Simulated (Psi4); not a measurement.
# CCSD(T)/aug-cc-pVDZ run of GeH3F (fluorogermane)

What is the vertical ionisation energy of GeH3F (fluorogermane) at CCSD(T)/aug-cc-pVDZ? 

The results are computed with Psi4 1.11.

1 further run of the same task is left out (set aside as unsound or not needed).

**What is known from experiment.**

Vibrational spectroscopy of the gas gives all six fundamentals of this C₃ᵥ molecule, here as compiled values. The Ge–H stretches lie at 2120.6 cm⁻¹ (ν₁, a₁) and 2131.8 cm⁻¹ (ν₄, e) [1]. The GeH₃ deformations follow at 859.0 cm⁻¹ (ν₂, a₁) and 874.2 cm⁻¹ (ν₅, e), the Ge–F stretch at 689.1 cm⁻¹ (ν₃, a₁) and the GeH₃ rock at 642.5 cm⁻¹ (ν₆, e) [1]. These are observed fundamentals, so they include anharmonicity. It matters most for the Ge–H stretches, where harmonic wavenumbers lie higher by very roughly 70 cm⁻¹.

Microwave and infrared spectroscopy together give a Ge–F bond length of 1.732 Å in the gas, also a compiled value [2]. Zero-point motion generally makes a bond length derived from rotational constants slightly longer than the equilibrium one, here by perhaps a few thousandths of an ångström.

Photoelectron spectroscopy of the gas gives a compiled vertical ionisation energy of 12.3 eV for the 2e orbital [3]. The label counts valence orbitals only, since an all-electron numbering would also include e orbitals of the germanium core. The matching calculated quantity is the energy difference between cation and neutral molecule, both at the neutral geometry; an adiabatic value would also include the relaxation of the cation.

Sources

[1] a printed reference work, on vibrational frequencies of small polyatomic molecules
[2] a printed reference work, on gas-phase molecular structures, bond lengths and angles
[3] a printed reference work, on photoelectron ionization energies of small inorganic molecules

The runs below aren't set against these values.

### Step 1. The molecule

GeH3F: 5 atoms, total charge 0, spin state singlet. As SMILES, `[F][GeH3]`. The shape is that of a PBE0-D4/def2-TZVP optimisation.

Bond lengths: F1–Ge2 1.742 Å, Ge2–H3 1.533 Å, Ge2–H4 1.533 Å, Ge2–H5 1.533 Å. Angles: F1–Ge2–H3 106.2°, F1–Ge2–H4 106.2°, F1–Ge2–H5 106.3°, H3–Ge2–H4 112.5°, H3–Ge2–H5 112.5°, H4–Ge2–H5 112.5°.

### Step 2. The energy at CCSD(T)/aug-cc-pVDZ

File fgeh3.xyz:

```xyz
5
FGeH3
F     -1.046500     0.474300     1.162200
Ge     0.068200    -0.041600    -0.072800
H      1.331000    -0.512000     0.658600
H     -0.627800    -1.178000    -0.831200
H      0.325100     1.183600    -0.958100
```

File run.py:

```python
import psi4

psi4.set_memory('1600 MB')
psi4.set_num_threads(1)
psi4.core.set_output_file('psi4.out', False)

with open('fgeh3.xyz') as f:
    atoms = ''.join(f.readlines()[2:])
geom = psi4.geometry('0 1\n' + atoms + 'symmetry c1')

psi4.set_options({
    'basis': 'aug-cc-pVDZ',
    'reference': 'rhf',
    'puream': True,
    'e_convergence': 1e-09,
    'd_convergence': 1e-08,
    'scf_type': 'pk',
    'num_frozen_docc': 10,
})

e, wfn = psi4.energy("ccsd(t)", return_wfn=True)
print(f'ccsd(t) energy: {e:.10f} Eh')
for k, v in sorted(psi4.core.scalar_variables().items()):
    print(f'{k:45s} {v:18.10f}')
```

On the command line:

```
$ python run.py
```

psi4.out, shortened:

```text
[...]
  Running in c1 symmetry.
[...]
  Nuclear repulsion =  126.699029936138061
[...]
  Multiplicity = 1
[...]
  Nalpha       = 22
  Nbeta        = 22
[...]
    Number of basis functions: 86
[...]
   @RHF iter   1: -2175.96580233109853   -3.86406e+00   1.33136e-02 ADIIS/DIIS
[...]
   @RHF iter  10: -2176.55824741004108   -5.09317e-11   7.09364e-09 DIIS
[...]
    Orbital Energies [Eh]
    ---------------------
    Doubly Occupied:
       1A   -405.327127     2A    -52.227030     3A    -46.316416
       4A    -46.315865     5A    -46.315864     6A    -26.268042
       7A     -7.247729     8A     -5.224312     9A     -5.221956
      10A     -5.221956    11A     -1.704762    12A     -1.690849
      13A     -1.690848    14A     -1.686006    15A     -1.686005
      16A     -1.531062    17A     -0.765679    18A     -0.627982
      19A     -0.627981    20A     -0.607001    21A     -0.486226
      22A     -0.486193
[...]
  @RHF Final Energy: -2176.55824741004108
   => Energetics <=
    Nuclear Repulsion Energy =            126.6990299361380607
    One-Electron Energy =               -3287.9607747531890709
    Two-Electron Energy =                 984.7034974070095359
    Total Energy =                      -2176.5582474100410764
[...]
 Multipole Moments:
 ------------------------------------------------------------------------------------
     Multipole            Electronic (a.u.)      Nuclear  (a.u.)        Total (a.u.)
 ------------------------------------------------------------------------------------
 L = 1.  Multiply by 2.5417464519 to convert [e a0] to [Debye]
 Dipole X            :          0.3794613            0.2320869            0.6115482
 Dipole Y            :         -0.1750277           -0.1077987           -0.2828264
 Dipole Z            :         -0.4208583           -0.2568343           -0.6776926
 Magnitude           :                                                    0.9556408
[...]
      * MP2 total energy                      = -2176.898852357421219
[...]
      * CCSD total energy                     = -2176.921797112358490
[...]
      * CCSD(T) total energy                  = -2176.930665194855465
```

Standard output:

```text
ccsd(t) energy: -2176.9306651949 Eh
(T) CORRECTION ENERGY                              -0.0088680825
CC D1 DIAGNOSTIC                                    0.0278902107
CC D2 DIAGNOSTIC                                    0.1463873725
CC NEW D1 DIAGNOSTIC                                0.0278902107
CC T1 DIAGNOSTIC                                    0.0108478971
CCSD CORRELATION ENERGY                            -0.3635497023
CCSD DOUBLES ENERGY                                -0.3635497023
CCSD ITERATIONS                                    16.0000000000
CCSD OPPOSITE-SPIN CORRELATION ENERGY              -0.2880859256
CCSD SAME-SPIN CORRELATION ENERGY                  -0.0754637767
CCSD SINGLES ENERGY                                 0.0000000000
CCSD TOTAL ENERGY                               -2176.9217971124
CCSD(T) CORRELATION ENERGY                         -0.3724177848
CCSD(T) TOTAL ENERGY                            -2176.9306651949
CURRENT CORRELATION ENERGY                         -0.3724177848
CURRENT ENERGY                                  -2176.9306651949
CURRENT REFERENCE ENERGY                        -2176.5582474100
DD SOLVATION ENERGY                                 0.0000000000
HF KINETIC ENERGY                                2175.6147279136
HF POTENTIAL ENERGY                             -4352.1729753236
HF TOTAL ENERGY                                 -2176.5582474100
HF VIRIAL RATIO                                     2.0004336795
MP2 CORRELATION ENERGY                             -0.3406049474
MP2 DOUBLES ENERGY                                 -0.3406049474
MP2 OPPOSITE-SPIN CORRELATION ENERGY               -0.2584327665
MP2 SAME-SPIN CORRELATION ENERGY                   -0.0821721808
MP2 SINGLES ENERGY                                 -0.0000000000
MP2 TOTAL ENERGY                                -2176.8988523574
NUCLEAR REPULSION ENERGY                          126.6990299361
ONE-ELECTRON ENERGY                             -3287.9607747532
PCM POLARIZATION ENERGY                             0.0000000000
PE ENERGY                                           0.0000000000
SCF ITERATION ENERGY                            -2176.5582474100
SCF ITERATIONS                                     10.0000000000
SCF TOTAL ENERGY                                -2176.5582474100
TWO-ELECTRON ENERGY                               984.7034974070
```

Wall time 40 s (1 thread of Intel Xeon 6975P-C (Granite Rapids), shared host); peak memory 0.51 GiB.

### Step 3. The doublet cation at the same level

fgeh3.xyz is that of step 2.

File calc.py:

```python
import psi4

psi4.set_memory(1600000000)
psi4.set_num_threads(1)
psi4.set_output_file('psi4.out', False)

with open('fgeh3.xyz') as f:
    atoms = ''.join(f.readlines()[2:])
geom = psi4.geometry('1 2\n' + atoms + 'symmetry c1')

options = {'reference': 'uhf', 'puream': True, 'e_convergence': 1e-09, 'd_convergence': 1e-08, 'scf_type': 'pk', 'num_frozen_docc': 10, 'maxiter': 100}
psi4.set_options(options)

energy_value = psi4.energy('ccsd(t)/aug-cc-pVDZ')
print('E =', round(energy_value, 9))
```

On the command line:

```
$ python calc.py
```

psi4.out, shortened:

```text
[...]
  Running in c1 symmetry.
[...]
  Nuclear repulsion =  126.699029936138061
[...]
  Multiplicity = 2
[...]
  Nalpha       = 22
  Nbeta        = 21
[...]
    Number of basis functions: 86
[...]
   @UHF iter   1: -2175.60372464413285   -3.50198e+00   1.27339e-02 ADIIS/DIIS
[...]
   @UHF iter  39: -2176.10959199024455   -3.18323e-12   6.67678e-10 DIIS
[...]
   @S^2 Observed:                8.144033767E-01
[...]
    Orbital Energies [Eh]
    ---------------------
    Alpha Occupied:
       1A   -405.634153     2A    -52.533703     3A    -46.624630
       4A    -46.622374     5A    -46.621630     6A    -26.521083
       7A     -7.553646     8A     -5.535425     9A     -5.526563
      10A     -5.524017    11A     -2.007743    12A     -2.001898
      13A     -1.994486    14A     -1.993488    15A     -1.988597
      16A     -1.779059    17A     -1.081563    18A     -0.916951
      19A     -0.883446    20A     -0.862821    21A     -0.845314
      22A     -0.758065
    Alpha Virtual:
      23A     -0.144031    24A     -0.126296    25A     -0.098676
[...]
  @UHF Final Energy: -2176.10959199024455
   => Energetics <=
    Nuclear Repulsion Energy =            126.6990299361380607
    One-Electron Energy =               -3275.1215492046235340
    Two-Electron Energy =                 972.3129272782406360
    Total Energy =                      -2176.1095919902445530
  UHF NO Occupations:
  HONO-2 :   20  A 1.9990241
  HONO-1 :   21  A 1.9688986
[...]
 Multipole Moments:
 ------------------------------------------------------------------------------------
     Multipole            Electronic (a.u.)      Nuclear  (a.u.)        Total (a.u.)
 ------------------------------------------------------------------------------------
 L = 1.  Multiply by 2.5417464519 to convert [e a0] to [Debye]
 Dipole X            :          0.9485318            0.2320869            1.1806187
 Dipole Y            :         -0.9182208           -0.1077987           -1.0260195
 Dipole Z            :         -0.8449161           -0.2568343           -1.1017504
 Magnitude           :                                                    1.9132251
[...]
      * MP2 total energy                      = -2176.433965764903405
[...]
      * CCSD total energy                     = -2176.457921157117653
[...]
      * CCSD(T) total energy                     = -2176.469359100510246
```

The script printed:

```text
E = -2176.469359101
```

Run time: 2.5 min. Hardware: 1 thread of Intel Xeon 6975P-C (Granite Rapids), shared host; peak memory 0.54 GiB.

### Step 4. Summary of results

Level: CCSD(T)/aug-cc-pVDZ, 10 core orbitals frozen.

| quantity | value |
| --- | --- |
| singlet GeH3F: total energy | -2176.93067 Eh |
| singlet GeH3F: HOMO energy (Hartree–Fock orbitals) | -13.23 eV |
| singlet GeH3F: LUMO energy (Hartree–Fock orbitals) | 1.01 eV |
| singlet GeH3F: HOMO–LUMO gap (Hartree–Fock orbitals) | 14.24 eV |
| singlet GeH3F: correlation energy (10 core orbitals frozen) | -372.4 mEh |
| singlet GeH3F: (T) correction | -8.87 mEh |
| singlet GeH3F: T1 diagnostic | 0.011 |
| doublet cation: total energy | -2176.46936 Eh |
| doublet cation: HOMO energy (Hartree–Fock orbitals) (highest over α and β) | -19.58 eV |
| doublet cation: LUMO energy (Hartree–Fock orbitals) (lowest over α and β) | -11.23 eV |
| doublet cation: correlation energy (10 core orbitals frozen) | -359.8 mEh |
| doublet cation: (T) correction | -11.44 mEh |
| doublet cation: ⟨S²⟩ of the reference determinant | 0.814 |
| doublet cation: T1 diagnostic | 0.051 |
| vertical ionisation energy (to the doublet cation) | 12.553 eV |

What this shows: The vertical ionisation energy comes to 12.55 eV (289 kcal/mol). The triples (singlet GeH3F) make up 2.4 % of the correlation energy. The T1 diagnostic (doublet cation) of 0.051 is above the customary mark for such species, so a single reference may not serve. The triples (doublet cation) make up 3.2 % of the correlation energy.
